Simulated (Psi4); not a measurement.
# ICl (iodine monochloride): B3LYP/def2-TZVPD (core potential, sweep point 5)

Aim: the vertical singlet–triplet gap of ICl (iodine monochloride) at B3LYP/def2-TZVPD (core potential, sweep point 5), from 2 runs. 

The results are computed with Psi4 1.11.

4 further runs of the same task are left out: 4 set aside as unsound or not needed.

**What is known from experiment.**

All values here are compiled ones from reference works and refer to the gas.

Thermochemistry gives a small positive enthalpy of formation from the elements. At 298 K it is 17.5 ± 0.1 kJ/mol [2], and another compilation has a standard value of 4.25 kcal/mol [1], about 18 kJ/mol. At 0 K the values are 19.1 ± 0.1 kJ/mol [2] and 4.574 ± 0.025 kcal/mol [3], which agree within their uncertainties. The reference state of iodine is the crystal, so a calculated formation enthalpy also needs the energy of solid iodine; the dissociation energy avoids this.

For dissociation into atoms, compiled thermochemical data give 49.6 kcal/mol at 298 K [4]. This is slightly low for that temperature, where the usual value is a little over 50 kcal/mol. Other compilations give an experimental bond energy of 50.5 kcal/mol [5] and a dissociation energy of 2.16 eV [6], about 50 kcal/mol. A static calculation without spin-orbit coupling overestimates the dissociation energy by roughly 0.35 eV, mostly because it misses the fine-structure lowering of the free iodine atom, and by a further 0.02 eV or so if zero-point energy is omitted.

Ionisation of the molecule requires 10.088 ± 0.01 eV [2].

For the bond length, a compilation based mainly on molecular spectroscopy gives 2.32 Å [7], and another gives 2.3207 Å [8].

Hyperfine structure in the microwave rotational spectrum gives a ³⁵Cl quadrupole coupling constant, eQq/h, of −82.5 MHz [10]; the same magnitude appears in a second compilation [9]. This is an older result, and later work gives about −86 MHz. For ¹²⁷I the compiled magnitude is 2944 MHz [9], also an old value, with later measurements slightly smaller.

Sources

[1] a printed reference work, on standard formation enthalpies of inorganic substances
[2] a printed reference work, on gas-phase ionization energies and ion thermochemistry of chlorine compounds
[3] a printed reference work, on enthalpies of formation of small gas molecules
[4] a printed reference work, on bond dissociation energies of gaseous molecules
[5] a printed reference work, on polar covalence and bond energies of gaseous halides
[6] a printed reference work, on electron affinities and diatomic molecule dissociation energies
[7] a printed reference work, on bond energies and bond lengths of simple molecules
[8] a printed reference work, on bond force constants and lengths of diatomic molecules
[9] a printed reference work, on nuclear quadrupole coupling in diatomic halides
[10] a printed reference work, on nuclear quadrupole coupling constants and chemical bonding

The runs below aren't set against these values.

### 1 The system as given

The species is ICl (2 atoms), meant as a singlet with charge 0. As SMILES, `ClI`. The coordinates come from a GFN2-xTB relaxation.

Bond lengths: Cl1–I2 2.307 Å.

### 2 The energy at B3LYP/def2-TZVPD (core potential, sweep point 5)

File input.in:

```
memory 1600 MB

molecule {
  0 1
  Cl     0.00000000     0.00000000     0.00000000
  I      0.00000000     0.00000000     4.35869110
  units bohr
  symmetry c1
}

set {
  basis                def2-TZVPD
  puream               true
  scf_type             pk
  dft_radial_points    75
  dft_spherical_points 302
}

E, wfn = energy("b3lyp", return_wfn=True)
```

Started as:

```
psi4 -i input.in -o input.out -n 1
```

input.out:

```text
[...]
    !!!  WARNING: ECP capability is in beta. Please check occupations closely.  !!!
[...]
  Running in c1 symmetry.
[...]
  Nuclear repulsion =   97.506336248512781
[...]
  Multiplicity = 1
[...]
  Nalpha       = 21
  Nbeta        = 21
[...]
    Number of basis functions: 105
[...]
   @RKS iter   1:  -757.33139313487845   -1.40169e+00   1.11963e-02 DIIS/ADIIS
[...]
   @RKS iter  10:  -758.02926249716506   -3.68080e-08   2.37293e-07 DIIS
[...]
    Orbital Energies [Eh]
    ---------------------
    Doubly Occupied:
       1A   -101.553303     2A     -9.484263     3A     -7.247167
       4A     -7.236491     5A     -7.236491     6A     -6.890507
       7A     -4.919614     8A     -4.900661     9A     -4.900661
      10A     -1.966739    11A     -1.960697    12A     -1.960697
      13A     -1.944648    14A     -1.944647    15A     -0.861276
      16A     -0.701242    17A     -0.427033    18A     -0.371696
      19A     -0.371696    20A     -0.278567    21A     -0.278567
[...]
  @RKS Final Energy:  -758.02926249716506
   => Energetics <=
    Nuclear Repulsion Energy =             97.5063362485127811
    One-Electron Energy =               -1347.3070265209414629
    Two-Electron Energy =                 532.6139242754316001
    DFT Exchange-Correlation Energy =     -40.8424965001679041
    Empirical Dispersion Energy =           0.0000000000000000
    VV10 Nonlocal Energy =                  0.0000000000000000
    Total Energy =                       -758.0292624971650639
[...]
 Multipole Moments:
 ------------------------------------------------------------------------------------
     Multipole            Electronic (a.u.)      Nuclear  (a.u.)        Total (a.u.)
 ------------------------------------------------------------------------------------
 L = 1.  Multiply by 2.5417464519 to convert [e a0] to [Debye]
 Dipole X            :         -0.0000258            0.0000000           -0.0000258
 Dipole Y            :         -0.0000103            0.0000000           -0.0000103
 Dipole Z            :         34.9884586          -34.5509367            0.4375219
 Magnitude           :                                                    0.4375219
[...]
```

It took 3 s on 1 thread of AMD EPYC 9R45 (Zen 5), shared host; peak memory 0.55 GiB.

### 3 The triplet

File calc.in:

```
memory 1600 mb

molecule {
  0 3
  Cl     0.00000000     0.00000000     0.00000000
  I      0.00000000     0.00000000     4.35869110
  units au
  symmetry c1
}

set globals {
  reference            uks
  puream               true
  scf_type             pk
  dft_radial_points    75
  dft_spherical_points 302
  maxiter              150
}

energy_value = energy("b3lyp/def2-TZVPD")
```

Started as:

```
psi4 -i calc.in -o calc.out -n 1
```

calc.out:

```text
[...]
    !!!  WARNING: ECP capability is in beta. Please check occupations closely.  !!!
[...]
  Running in c1 symmetry.
[...]
  Nuclear repulsion =   97.506336248512781
[...]
  Multiplicity = 3
[...]
  Nalpha       = 22
  Nbeta        = 20
[...]
    Number of basis functions: 105
[...]
   @UKS iter   1:  -757.12125307731674   -1.19155e+00   1.17363e-02 DIIS/ADIIS
[...]
   @UKS iter  11:  -757.94996549215000   -7.08977e-08   8.00672e-07 DIIS
[...]
   @S^2 Observed:                2.004462319E+00
[...]
    Orbital Energies [Eh]
    ---------------------
    Alpha Occupied:
       1A   -101.535646     2A     -9.468773     3A     -7.229565
       4A     -7.227633     5A     -7.219882     6A     -6.900177
       7A     -4.922684     8A     -4.919607     9A     -4.907753
      10A     -1.973818    11A     -1.972943    12A     -1.963304
      13A     -1.960809    14A     -1.958503    15A     -0.867526
      16A     -0.726731    17A     -0.439925    18A     -0.392803
      19A     -0.371600    20A     -0.315032    21A     -0.288049
      22A     -0.201150
    Alpha Virtual:
      23A      0.002788    24A      0.018732    25A      0.019701
[...]
  @UKS Final Energy:  -757.94996549215000
   => Energetics <=
    Nuclear Repulsion Energy =             97.5063362485127811
    One-Electron Energy =               -1347.2884823733904796
    Two-Electron Energy =                 532.6884768804280839
    DFT Exchange-Correlation Energy =     -40.8562962477003069
    Empirical Dispersion Energy =           0.0000000000000000
    VV10 Nonlocal Energy =                  0.0000000000000000
    Total Energy =                       -757.9499654921499996
[...]
 Multipole Moments:
 ------------------------------------------------------------------------------------
     Multipole            Electronic (a.u.)      Nuclear  (a.u.)        Total (a.u.)
 ------------------------------------------------------------------------------------
 L = 1.  Multiply by 2.5417464519 to convert [e a0] to [Debye]
 Dipole X            :         -0.0000303            0.0000000           -0.0000303
 Dipole Y            :          0.0000388            0.0000000            0.0000388
 Dipole Z            :         35.0139167          -34.5509367            0.4629800
 Magnitude           :                                                    0.4629800
[...]
```

Run time: 3.9 s. Hardware: 1 thread of AMD EPYC 9R45 (Zen 5), shared host; peak memory 0.55 GiB.

### 4 Summary of results

Level: B3LYP/def2-TZVPD (core potential, sweep point 5).

```
                                        quantity          value
                           singlet: total energy  -758.02926 Eh
                          singlet: dipole moment         1.11 D
                            singlet: HOMO energy       -7.58 eV
                            singlet: LUMO energy       -3.69 eV
                          singlet: HOMO–LUMO gap        3.89 eV
                           triplet: total energy  -757.94997 Eh
                          triplet: dipole moment         1.18 D
     triplet: HOMO energy (highest over α and β)       -5.47 eV
                                   triplet: ⟨S²⟩          2.004
vertical energy of the triplet above the singlet       2.158 eV
```

In words: At this shape the triplet lies 2.16 eV (50 kcal/mol) above the singlet.
